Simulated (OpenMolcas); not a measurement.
# SiH3 (silyl radical) at 3 levels

Wanted: a comparison of 3 runs (UHF/6-31G, UB3LYP/6-31G, USVWN5/6-31G) of SiH3 (silyl radical). 

The calculation is run with OpenMolcas 26.06.

1 further run of the same task is left out (set aside as unsound or not needed).

**What is known from experiment.**

The silyl radical is a pyramid of $C_{3v}$ symmetry with three Si–H bonds and an unpaired electron in a silicon orbital of mixed 3s and 3p character; the values below are compiled ones from reference works. The 3p part of that orbital appears in ESR of the radical isolated in krypton, where the $^{29}\mathrm{Si}$ anisotropic coupling constant $B$ has a magnitude of $24$ G [5]. The isotropic $^{1}\mathrm{H}$ coupling of the matrix-trapped radical is $8.1$ G [6]. In krypton the radical rotates, and the observed $g_\perp = 2.005$ and $g_\parallel = 2.007$ [5] are motional averages, not the principal values of a fixed molecule.

The pyramid inverts through a planar form, and its umbrella mode $\nu_2$ ($A_1$) lies at $727.9\ \mathrm{cm^{-1}}$ in the gas [4]. This is an anharmonic interval in a double-well potential, so a harmonic frequency computed at the pyramidal minimum should lie above it.

For the energy of the bonds, the enthalpy of formation of the gas at $298$ K is given as $205.4 \pm 13$ kJ/mol [1] and as $200.4 \pm 2.5$ kJ/mol [2], which agree within their uncertainties. The $\mathrm{H_2Si{-}H}$ dissociation energy is listed as $268$ kJ/mol [3], which is low against the usual value of about $290$ kJ/mol and is doubtful as a benchmark. Adding an electron to the half-filled orbital releases $1.406$ eV, the electron affinity [3].

Sources

[1] a printed reference work, on heats of formation of free radicals
[2] a printed reference work, on enthalpies of formation of free radicals
[3] a printed reference work, on structure and properties of AH3 type molecules
[4] a printed reference work, on vibrational frequencies of pyramidal XH3 molecules
[5] a printed reference work, on ESR of matrix-isolated Group IV hydride radicals
[6] a printed reference work, on EPR hyperfine couplings of small inorganic radicals

This is context; the session makes no direct comparison.

**1. The system as given**

The species is SiH3 (4 atoms), meant as a doublet with charge 0. As SMILES, `[SiH3]`. The Si1–H4 distance was set to 1.858 Å, away from the relaxed value.

Bond lengths: Si1–H2 1.486 Å, Si1–H3 1.486 Å. Angles: H2–Si1–H3 111.2°. A long bond or contact: Si1–H4 1.858 Å.

**2. A single-point energy at UHF/6-31G (run 1)**

Input file calc.input:

```
>>> EXPORT MOLCAS_PRINT=2
&gateway
baslib = $CurrDir
coord
4
angstrom
Si       0.524476      -0.224462       0.049986
H        0.789846       0.467738       1.337916
H        0.006656      -1.599212       0.274146
H       -0.628890       0.763250      -1.019990
basis = 6-31G
group = NoSym
&seward
&scf
uhf
spin = 2
thresholds = 1e-10 1e-07 1e-07 1e-05
prorbitals = 1 1
```

The basis set 6-31G is read from a file made from the Basis Set Exchange's data (not shown).

On the command line:

```
export MOLCAS_MEM=1860
pymolcas calc.input > calc.log
```

What it wrote:

```text
--- Start Module: gateway ---
[...]
--- Stop Module: gateway /rc=_RC_ALL_IS_WELL_ ---
--- Start Module: seward ---
[...]
      Basis functions           19
--- Stop Module: seward /rc=_RC_ALL_IS_WELL_ ---
--- Start Module: scf ---
[...]
       Convergence after  15 Iterations
[...]
::    Total SCF energy                               -290.5391120438
[...]
      Total spin, S                                     0.5034036992
[...]
      Total electronic charge=   17.000000
      Total            charge=   -0.000000
[...]
      Dipole Moment (debye):
      Origin of the operator (angstrom)=    0.4788   -0.2145    0.0644
                   X=  6.5952E-01               Y= -4.1593E-01               Z=  3.2257E-01           Total=  8.4381E-01
      Quadrupole Moment (debye*angstrom):
[...]
--- Stop Module: scf /rc=_RC_ALL_IS_WELL_ ---
[...]
```

Wall time 2.1 s (1 thread of Arm Neoverse V2, shared host); peak memory 0.37 GiB.

**3. The energy at UB3LYP/6-31G (run 2)**

Input file calc.inp:

```
&GATEWAY
  BasLib
  $CurrDir
  Coord
  4
  angstrom
  Si       0.524476      -0.224462       0.049986
  H        0.789846       0.467738       1.337916
  H        0.006656      -1.599212       0.274146
  H       -0.628890       0.763250      -1.019990
  Basis
  6-31G
  Group
  NoSym

&SEWARD
  GridInput
  Grid=UltraFine
  End of Grid

&SCF
  UHF
  Spin
  2
  KSDFT
  B3LYP
  Thresholds
  1e-10 1e-07 1e-07 1e-05
  PrOrbitals
  1 1
```

The basis set 6-31G is read from a file made from the Basis Set Exchange's data (not shown).

On the command line:

```
export MOLCAS_MEM=1860
pymolcas calc.inp > calc.log
```

What it wrote:

```text
--- Start Module: gateway ---
[...]
--- Stop Module: gateway /rc=_RC_ALL_IS_WELL_ ---
--- Start Module: seward ---
[...]
      Basis functions           19
--- Stop Module: seward /rc=_RC_ALL_IS_WELL_ ---
--- Start Module: scf ---
[...]
       Convergence after  12 Iterations
[...]
::    Total KS-DFT energy                            -291.1829525410
[...]
      Total spin, S                                     0.5004267038
[...]
      Total electronic charge=   17.000000
      Total            charge=   -0.000000
[...]
      Dipole Moment (debye):
      Origin of the operator (angstrom)=    0.4788   -0.2145    0.0644
                   X=  3.2803E-01               Y= -3.4214E-01               Z=  4.2326E-01           Total=  6.3546E-01
      Quadrupole Moment (debye*angstrom):
[...]
--- Stop Module: scf /rc=_RC_ALL_IS_WELL_ ---
[...]
```

Run time: 5.4 s. Hardware: 1 thread of Arm Neoverse V2, shared host; peak memory 0.37 GiB.

**4. A single-point energy at USVWN5/6-31G (run 3)**

Input file calc.inp:

```
>>> EXPORT MOLCAS_PRINT=2

&GATEWAY
 BasLib = $CurrDir
 Coord
 4
 angstrom
 Si       0.524476      -0.224462       0.049986
 H        0.789846       0.467738       1.337916
 H        0.006656      -1.599212       0.274146
 H       -0.628890       0.763250      -1.019990
 Basis = 6-31G
 Group = NoSym

&SEWARD
 GridInput
 Grid=UltraFine
 End of Grid

&SCF
 UHF
 Spin = 2
 KSDFT = SVWN5
 Thresholds = 1e-10 1e-07 1e-07 1e-05
 PrOrbitals = 1 1
```

The basis set 6-31G is read from a file made from the Basis Set Exchange's data (not shown).

On the command line:

```
export MOLCAS_MEM=1860
pymolcas calc.inp > calc.log
```

What it wrote:

```text
--- Start Module: gateway ---
[...]
--- Stop Module: gateway /rc=_RC_ALL_IS_WELL_ ---
--- Start Module: seward ---
[...]
      Basis functions           19
--- Stop Module: seward /rc=_RC_ALL_IS_WELL_ ---
--- Start Module: scf ---
[...]
       Convergence after  11 Iterations
[...]
::    Total KS-DFT energy                            -289.9608480098
[...]
      Total spin, S                                     0.5006206129
[...]
      Total electronic charge=   17.000000
      Total            charge=   -0.000000
[...]
      Dipole Moment (debye):
      Origin of the operator (angstrom)=    0.4788   -0.2145    0.0644
                   X=  1.2027E-01               Y= -2.7613E-01               Z=  4.4797E-01           Total=  5.3981E-01
      Quadrupole Moment (debye*angstrom):
[...]
--- Stop Module: scf /rc=_RC_ALL_IS_WELL_ ---
[...]
```

Wall time 3.6 s (1 thread of Arm Neoverse V2, shared host); peak memory 0.37 GiB.

**5. All runs side by side**

| run | level | integration grid | energy (Eh) | dipole moment (D) | HOMO energy (eV) | LUMO energy (eV) | wall time |
| --- | --- | --- | --- | --- | --- | --- | --- |
| 1 | UHF/6-31G | – | -290.539112 | 0.84 | -9.22 | 0.75 | 2.1 s |
| 2 | UB3LYP/6-31G | UltraFine | -291.182953 | 0.64 | -6.20 | -3.20 | 5.4 s |
| 3 | USVWN5/6-31G | UltraFine | -289.960848 | 0.54 | -5.31 | -4.04 | 3.6 s |

**6. Results**

| quantity | value |
| --- | --- |
| run 3: total energy | -289.96085 Eh |
| run 3: dipole moment | 0.54 D |
| run 3: HOMO energy (highest over α and β) | -5.31 eV |
| run 3: LUMO energy (lowest over α and β) | -4.04 eV |
| run 3: ⟨S²⟩ | 0.751 |

**Reading.** The dipole moment (its size) runs from 0.54 D (USVWN5/6-31G) to 0.84 D (UHF/6-31G). Totals of different functionals can't be ranked against each other. All runs together took 11 s, the longest 5.4 s.
